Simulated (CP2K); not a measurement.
# C3H2O (propiolaldehyde): PM6, part 2 of 2

CP2K 2026.2. The steps go on from the part before.

### 3 The distorted shape at the same level

Input file molecule.pdb:

```
HETATM    1 C    MOL A   1       0.348   2.310  -1.218  1.00  0.00           C
HETATM    2 C    MOL A   1       0.614   1.448  -0.425  1.00  0.00           C
HETATM    3 C    MOL A   1       0.983   0.447   0.548  1.00  0.00           C
HETATM    4 O    MOL A   1      -0.319  -1.830   0.889  1.00  0.00           O
HETATM    5 H    MOL A   1       0.097   3.064  -1.927  1.00  0.00           H
HETATM    6 H    MOL A   1       1.870   0.706   1.156  1.00  0.00           H
END
```

Input file job.inp:

```
&GLOBAL
   PROJECT_NAME job
   RUN_TYPE ENERGY
   PRINT_LEVEL MEDIUM
&END GLOBAL

&FORCE_EVAL
   METHOD QUICKSTEP
   &DFT
      CHARGE 0
      MULTIPLICITY 1
      &QS
         METHOD PM6
         EPS_DEFAULT 1.0E-10
         &SE
            &COULOMB
               CUTOFF [angstrom] 50
               RC_RANGE [angstrom] 0
            &END COULOMB
            &EXCHANGE
               CUTOFF [angstrom] 50
               RC_RANGE [angstrom] 0
            &END EXCHANGE
         &END SE
      &END QS
      &POISSON
         PERIODIC NONE
         POISSON_SOLVER ANALYTIC
      &END POISSON
      &SCF
         SCF_GUESS ATOMIC
         EPS_SCF 1.0E-07
         MAX_SCF 150
         ADDED_MOS 8
         &DIAGONALIZATION
            ALGORITHM STANDARD
         &END DIAGONALIZATION
         &MIXING
            METHOD DIRECT_P_MIXING
            ALPHA 0.4
         &END MIXING
      &END SCF
      &PRINT
         &MOMENTS
            PERIODIC F
            REFERENCE COM
            MAX_MOMENT 1
         &END MOMENTS
         &MO ON
            ENERGIES T
            OCCUPATION_NUMBERS T
            NDIGITS 6
            &EACH
               QS_SCF 0
            &END EACH
            ADD_LAST NUMERIC
         &END MO
         &HIRSHFELD OFF
         &END HIRSHFELD
      &END PRINT
   &END DFT
   &SUBSYS
      &CELL
         ABC [angstrom] 12.2 14.9 13.1
         PERIODIC NONE
      &END CELL
      &TOPOLOGY
         COORD_FILE_NAME molecule.pdb
         COORD_FILE_FORMAT PDB
         CONN_FILE_FORMAT OFF
         &CENTER_COORDINATES
         &END CENTER_COORDINATES
      &END TOPOLOGY
   &END SUBSYS
&END FORCE_EVAL
```

Run with:

```sh
$ OMP_NUM_THREADS=1 cp2k.psmp -i job.inp -o job.out
```

The program printed:

```text
CP2K| version string:                                       CP2K version 2026.2
 CP2K| Input file name                                                   job.inp

 GLOBAL| Basis set file name                                           BASIS_SET
 GLOBAL| Potential file name                                           POTENTIAL
 GLOBAL| Coordinate file name                                       molecule.pdb
 GLOBAL| Method name                                                        CP2K
 GLOBAL| Project name                                                        job
 GLOBAL| Run type                                                         ENERGY
 GLOBAL| FFT library                                                       FFTW3
 GLOBAL| Diagonalization library                                       ScaLAPACK
 GLOBAL| Global print level                                               MEDIUM
 GLOBAL| Total number of message passing processes                             1
 GLOBAL| Number of threads for this process                                    1
 GLOBAL| CPU model name                                                  UNKNOWN

 CELL| Volume [angstrom^3]:                                          2381.318000
 CELL| Vector a [angstrom]:      12.200     0.000     0.000   |a| =    12.200000
 CELL| Vector b [angstrom]:       0.000    14.900     0.000   |b| =    14.900000
 CELL| Vector c [angstrom]:       0.000     0.000    13.100   |c| =    13.100000
 CELL| Angle (b,c), alpha [degree]:                                    90.000000
 CELL| Angle (a,c), beta  [degree]:                                    90.000000
 CELL| Angle (a,b), gamma [degree]:                                    90.000000
 CELL| Numerically orthorhombic:                                             YES
 CELL| Periodicity                                                          NONE

                                   2008 - 2015

 SEMIEMPIRICAL|                             Coulomb Integral cutoff/taper values
 SEMIEMPIRICAL| Cutoff [a.u.]                                             94.486
 SEMIEMPIRICAL| Taper  [a.u.]                                             94.486
 SEMIEMPIRICAL| Range  [a.u.]                                              0.000

 SEMIEMPIRICAL|                            Exchange Integral cutoff/taper values
 SEMIEMPIRICAL| Cutoff [a.u.]                                             94.486
 SEMIEMPIRICAL| Taper  [a.u.]                                             94.486
 SEMIEMPIRICAL| Range  [a.u.]                                              0.000

 ATOMIC KIND INFORMATION

  1. Atomic kind: C                                     Number of atoms:       3

     Orbital Basis Set                                             Carbon_STO-6G

       Number of orbital shell sets:                                           2
       Number of orbital shells:                                               2
       Number of primitive Cartesian functions:                               12
       Number of Cartesian basis functions:                                    4
       Number of spherical basis functions:                                    4
       Norm type:                                                              2

     AE Potential information for                                         Carbon
       Gaussian exponent of the core charge distribution:               3.373250
       Electronic configuration (s p d ...):                       2   2   0   0

  2. Atomic kind: O                                     Number of atoms:       1

     Orbital Basis Set                                             Oxygen_STO-6G

       Number of orbital shell sets:                                           2
       Number of orbital shells:                                               2
       Number of primitive Cartesian functions:                               12
       Number of Cartesian basis functions:                                    4
       Number of spherical basis functions:                                    4
       Norm type:                                                              2

     AE Potential information for                                         Oxygen
       Gaussian exponent of the core charge distribution:               3.753049
       Electronic configuration (s p d ...):                       2   4   0   0

  3. Atomic kind: H                                     Number of atoms:       2

     Orbital Basis Set                                           Hydrogen_STO-6G

       Number of orbital shell sets:                                           1
       Number of orbital shells:                                               1
       Number of primitive Cartesian functions:                                6
       Number of Cartesian basis functions:                                    1
       Number of spherical basis functions:                                    1
       Norm type:                                                              2

     AE Potential information for                                       Hydrogen
       Gaussian exponent of the core charge distribution:              12.500000
       Electronic configuration (s p d ...):                       1   0   0   0

 MOLECULE KIND INFORMATION

 All atoms are their own molecule, skipping detailed information

 TOTAL NUMBERS AND MAXIMUM NUMBERS

  Total number of            - Atomic kinds:                                   3
                             - Atoms:                                          6
                             - Shell sets:                                    10
                             - Shells:                                        10
                             - Primitive Cartesian functions:                 60
                             - Cartesian basis functions:                     18
                             - Spherical basis functions:                     18

  Maximum angular momentum of the orbital basis functions:                     1

 MODULE QUICKSTEP: ATOMIC COORDINATES IN ANGSTROM

   Atom Kind Element         X             Y             Z       Z(eff)     Mass
      1    1 C     6      5.672500      9.143000      5.717500   4.0000  12.0107
      2    1 C     6      5.938500      8.281000      6.510500   4.0000  12.0107
      3    1 C     6      6.307500      7.280000      7.483500   4.0000  12.0107
      4    2 O     8      5.005500      5.003000      7.824500   6.0000  15.9994
      5    3 H     1      5.421500      9.897000      5.008500   1.0000   1.0079
      6    3 H     1      7.194500      7.539000      8.091500   1.0000   1.0079

 SCF PARAMETERS         Density guess:                                    ATOMIC
                        --------------------------------------------------------
                        max_scf:                                             150
                        max_scf_history:                                       0
                        max_diis:                                              4
                        --------------------------------------------------------
                        eps_scf:                                        1.00E-07
                        eps_scf_history:                                0.00E+00
                        eps_diis:                                       1.00E-01
                        eps_eigval:                                     1.00E-05
                        --------------------------------------------------------
                        level_shift [a.u.]:                             0.000000
                        added MOs                                         8    0
                        --------------------------------------------------------
                        Mixing method:                           DIRECT_P_MIXING
                        --------------------------------------------------------
                        No outer SCF

 PW_GRID| Information for grid number                                          1
 PW_GRID| Cutoff [a.u.]                                                      1.0
 PW_GRID| spherical cutoff:                                                   NO
 PW_GRID|   Bounds   1             -6       5                Points:          12
 PW_GRID|   Bounds   2             -7       7                Points:          15
 PW_GRID|   Bounds   3             -6       5                Points:          12
 PW_GRID| Volume element (a.u.^3)   7.440         Volume (a.u.^3)     16069.9306
 PW_GRID| Grid span                                                    FULLSPACE

 POISSON| Solver                                                        ANALYTIC
 POISSON| Periodicity                                                       NONE

 Extrapolation method: initial_guess

 Number of electrons:                                                         20
 Number of occupied orbitals:                                                 10
 Number of molecular orbitals:                                                18

 Number of orbital functions:                                                 18
 Number of independent orbital functions:                                     18

 SCF WAVEFUNCTION OPTIMIZATION

  Step     Update method      Time    Convergence         Total energy    Change
  ------------------------------------------------------------------------------
     1 P_Mix/Diag. 0.40E+00    0.0     0.76288057       -20.3823329217 -2.04E+01
     2 P_Mix/Diag. 0.40E+00    0.0     0.50966632       -21.7783143511 -1.40E+00
     3 P_Mix/Diag. 0.40E+00    0.0     1.08340970       -22.7601201798 -9.82E-01
     4 P_Mix/Diag. 0.40E+00    0.0     0.31747852       -23.4169290933 -6.57E-01
     5 P_Mix/Diag. 0.40E+00    0.0     0.31685875       -23.8821202061 -4.65E-01
     6 P_Mix/Diag. 0.40E+00    0.0     0.21595353       -24.1817131397 -3.00E-01
     7 P_Mix/Diag. 0.40E+00    0.0     0.16711110       -24.3712067093 -1.89E-01
     8 P_Mix/Diag. 0.40E+00    0.0     0.13190546       -24.4896988758 -1.18E-01
     9 P_Mix/Diag. 0.40E+00    0.0     0.10705173       -24.5636073606 -7.39E-02
    10 P_Mix/Diag. 0.40E+00    0.0     0.08900720       -24.6098990594 -4.63E-02
    11 DIIS/Diag.  0.74E-02    0.0     0.22002707       -24.6391804695 -2.93E-02
    12 P_Mix/Diag. 0.40E+00    0.0     0.00811656       -24.6993207165 -6.01E-02
    13 DIIS/Diag.  0.31E-03    0.0     0.00810663       -24.6993496145 -2.89E-05
    14 DIIS/Diag.  0.42E-03    0.0     0.00359696       -24.6994193202 -6.97E-05
    15 DIIS/Diag.  0.10E-02    0.0     0.00529510       -24.6994041508  1.52E-05
    16 DIIS/Diag.  0.80E-03    0.0     0.00068567       -24.6994028013  1.35E-06
    17 DIIS/Diag.  0.82E-03    0.0     0.00800735       -24.6994005180  2.28E-06
    18 DIIS/Diag.  0.95E-04    0.0     0.00034012       -24.6994257036 -2.52E-05
    19 DIIS/Diag.  0.45E-04    0.0     0.00040591       -24.6994259317 -2.28E-07
    20 DIIS/Diag.  0.41E-04    0.0     0.00039691       -24.6994260524 -1.21E-07
    21 DIIS/Diag.  0.36E-04    0.0     0.00032630       -24.6994260982 -4.58E-08
    22 DIIS/Diag.  0.32E-04    0.0     0.00063879       -24.6994261277 -2.95E-08
    23 DIIS/Diag.  0.25E-04    0.0     0.00143452       -24.6994261753 -4.76E-08
    24 DIIS/Diag.  0.90E-05    0.0     0.00059782       -24.6994262398 -6.45E-08
    25 DIIS/Diag.  0.22E-05    0.0     0.00019078       -24.6994262489 -9.16E-09
    26 DIIS/Diag.  0.72E-06    0.0     0.00001402       -24.6994262496 -6.70E-10
    27 DIIS/Diag.  0.45E-06    0.0     0.00000966       -24.6994262496 -1.26E-11
    28 DIIS/Diag.  0.34E-06    0.0     0.00000664       -24.6994262496 -5.76E-12
    29 DIIS/Diag.  0.12E-06    0.0     0.00000556       -24.6994262496 -3.46E-12
    30 DIIS/Diag.  0.81E-07    0.0     0.00000476       -24.6994262496  8.17E-14
    31 DIIS/Diag.  0.49E-07    0.0     0.00000070       -24.6994262496 -4.37E-13
    32 DIIS/Diag.  0.39E-07    0.0     0.00000038       -24.6994262496 -1.42E-14
    33 DIIS/Diag.  0.35E-07    0.0     0.00000046       -24.6994262496  1.78E-14
    34 DIIS/Diag.  0.23E-07    0.0     0.00000077       -24.6994262496 -1.78E-14
    35 DIIS/Diag.  0.20E-07    0.0     0.00000019       -24.6994262496 -4.97E-14
    36 DIIS/Diag.  0.17E-07    0.0     0.00000007       -24.6994262496  1.42E-14

  *** SCF run converged in    36 steps ***

  Core-core repulsion energy [eV]:                            859.16634004004675
  Core Hamiltonian energy [eV]:                             -1092.85913207325848
  Two-electron integral energy [eV]:                         -876.82555336342057
  Electronic energy [eV]:                                   -1531.27190875496876

  Total energy [eV]:                                         -672.10556871492201

  Atomic reference energy [eV]:                               684.55878279892477
  Heat of formation [kcal/mol]:                               287.17796179808096

 MO| EIGENVALUES AND OCCUPATION NUMBERS
 MO|
 MO|  Index      Eigenvalue [a.u.]        Eigenvalue [eV]             Occupation
 MO|      1              -1.027602             -27.962481               2.000000
 MO|      2              -0.898943             -24.461489               2.000000
 MO|      3              -0.878113             -23.894682               2.000000
 MO|      4              -0.701761             -19.095893               2.000000
 MO|      5              -0.581110             -15.812801               2.000000
 MO|      6              -0.488370             -13.289236               2.000000
 MO|      7              -0.483511             -13.157004               2.000000
 MO|      8              -0.373064             -10.151579               2.000000
 MO|      9              -0.334836              -9.111362               2.000000
 MO|     10              -0.334610              -9.105203               2.000000
 MO|     11              -0.127084              -3.458139               0.000000
 MO|     12              -0.071678              -1.950448               0.000000
 MO|     13               0.016916               0.460309               0.000000
 MO|     14               0.039168               1.065807               0.000000
 MO|     15               0.115955               3.155287               0.000000
 MO|     16               0.163703               4.454585               0.000000
 MO|     17               0.166077               4.519190               0.000000
 MO|     18               0.205600               5.594661               0.000000
 MO| Sum:                                                              20.000000
 MO| E(Fermi):           -0.334610 a.u.         -9.105203 eV
 MO| Band gap:            0.207526 a.u.          5.647063 eV

 POPULATION ANALYSIS

  # Atom   Element   Kind        Atomic population                    Net charge
       1      C         1                 4.014885                     -0.014885
       2      C         1                 4.279855                     -0.279855
       3      C         1                 3.693024                      0.306976
       4      O         2                 6.304349                     -0.304349
       5      H         3                 0.792997                      0.207003
       6      H         3                 0.914890                      0.085110
 # Total charge                          20.000000                      0.000000

 SE_DIPOLE| Dipole type                                             non-periodic
 SE_DIPOLE| Moment [a.u.]          -0.94594705      -2.24982800       0.63444247
 SE_DIPOLE| Moment [Debye]         -2.40435735      -5.71849183       1.61259176
 SE_DIPOLE| Derivative [a.u.]       0.00000000       0.00000000       0.00000000

 ENERGY| Total FORCE_EVAL ( QS ) energy [hartree]            -24.699426249613001

 MEMORY| Estimated peak process memory [MiB]                                 138

 -------------------------------------------------------------------------------
 ----                             MULTIGRID INFO                            ----
 -------------------------------------------------------------------------------
 total grid count     :           930              cutoff [a.u.]            1.00

 -------------------------------------------------------------------------------
 -                                                                             -
 -                                T I M I N G                                  -
 -                                                                             -
 -------------------------------------------------------------------------------
 SUBROUTINE                       CALLS  ASD         SELF TIME        TOTAL TIME
                                MAXIMUM       AVERAGE  MAXIMUM  AVERAGE  MAXIMUM
 CP2K                                 1  1.0    0.003    0.003    0.054    0.054
 qs_energies                          1  2.0    0.000    0.000    0.046    0.046
 scf_env_do_scf                       1  3.0    0.000    0.000    0.045    0.045
 scf_env_do_scf_inner_loop           36  4.0    0.002    0.002    0.045    0.045
 qs_scf_new_mos                      36  5.0    0.000    0.000    0.032    0.032
 calculate_dm_sparse                 36  6.0    0.000    0.000    0.020    0.020
 cp_dbcsr_plus_fm_fm_t               36  7.0    0.000    0.000    0.020    0.020
 dbcsr_multiply_generic              36  8.0    0.001    0.001    0.015    0.015
 qs_ks_update_qs_env                 36  5.0    0.000    0.000    0.009    0.009
 rebuild_ks_matrix                   36  6.0    0.000    0.000    0.008    0.008
 build_se_fock_matrix                36  7.0    0.000    0.000    0.008    0.008
 make_m2s                            72  9.0    0.001    0.001    0.008    0.008
 build_fock_matrix_coulomb           36  8.0    0.001    0.001    0.007    0.007
 dbcsr_finalize                     625 10.3    0.002    0.002    0.005    0.005
 qs_diis_b_step                      35  6.0    0.000    0.000    0.004    0.004
 -------------------------------------------------------------------------------

 -------------------------------------------------------------------------------
```

Wall time 0.28 s (1 thread of Arm Neoverse V1, shared host).

### 4 Summary of results

This closing draws on all 2 parts.

At PM6:

| quantity | value |
| --- | --- |
| first shape: total energy | -25.12434 Eh |
| first shape: dipole moment | 3.18 D |
| first shape: HOMO energy | -10.65 eV |
| first shape: LUMO energy | -0.49 eV |
| first shape: HOMO–LUMO gap | 10.16 eV |
| first shape: heat of formation | 20.5 kcal/mol |
| distorted shape: total energy | -24.69943 Eh |
| distorted shape: dipole moment | 6.41 D |
| distorted shape: HOMO energy | -9.11 eV |
| distorted shape: LUMO energy | -3.46 eV |
| distorted shape: HOMO–LUMO gap | 5.65 eV |
| distorted shape: heat of formation | 287.2 kcal/mol |
| energy change with the C3–O4 bond stretched from 1.202 to 2.645 Å | 11.563 eV |

One bond (distorted shape) is far stretched, which a spin-restricted single reference describes badly. With the C3–O4 bond stretched from 1.202 to 2.645 Å the energy rises by 11.56 eV (267 kcal/mol). The first shape isn't relaxed at this level, so the change isn't measured from a minimum. A restricted reference can't describe the breaking bond well at this length.
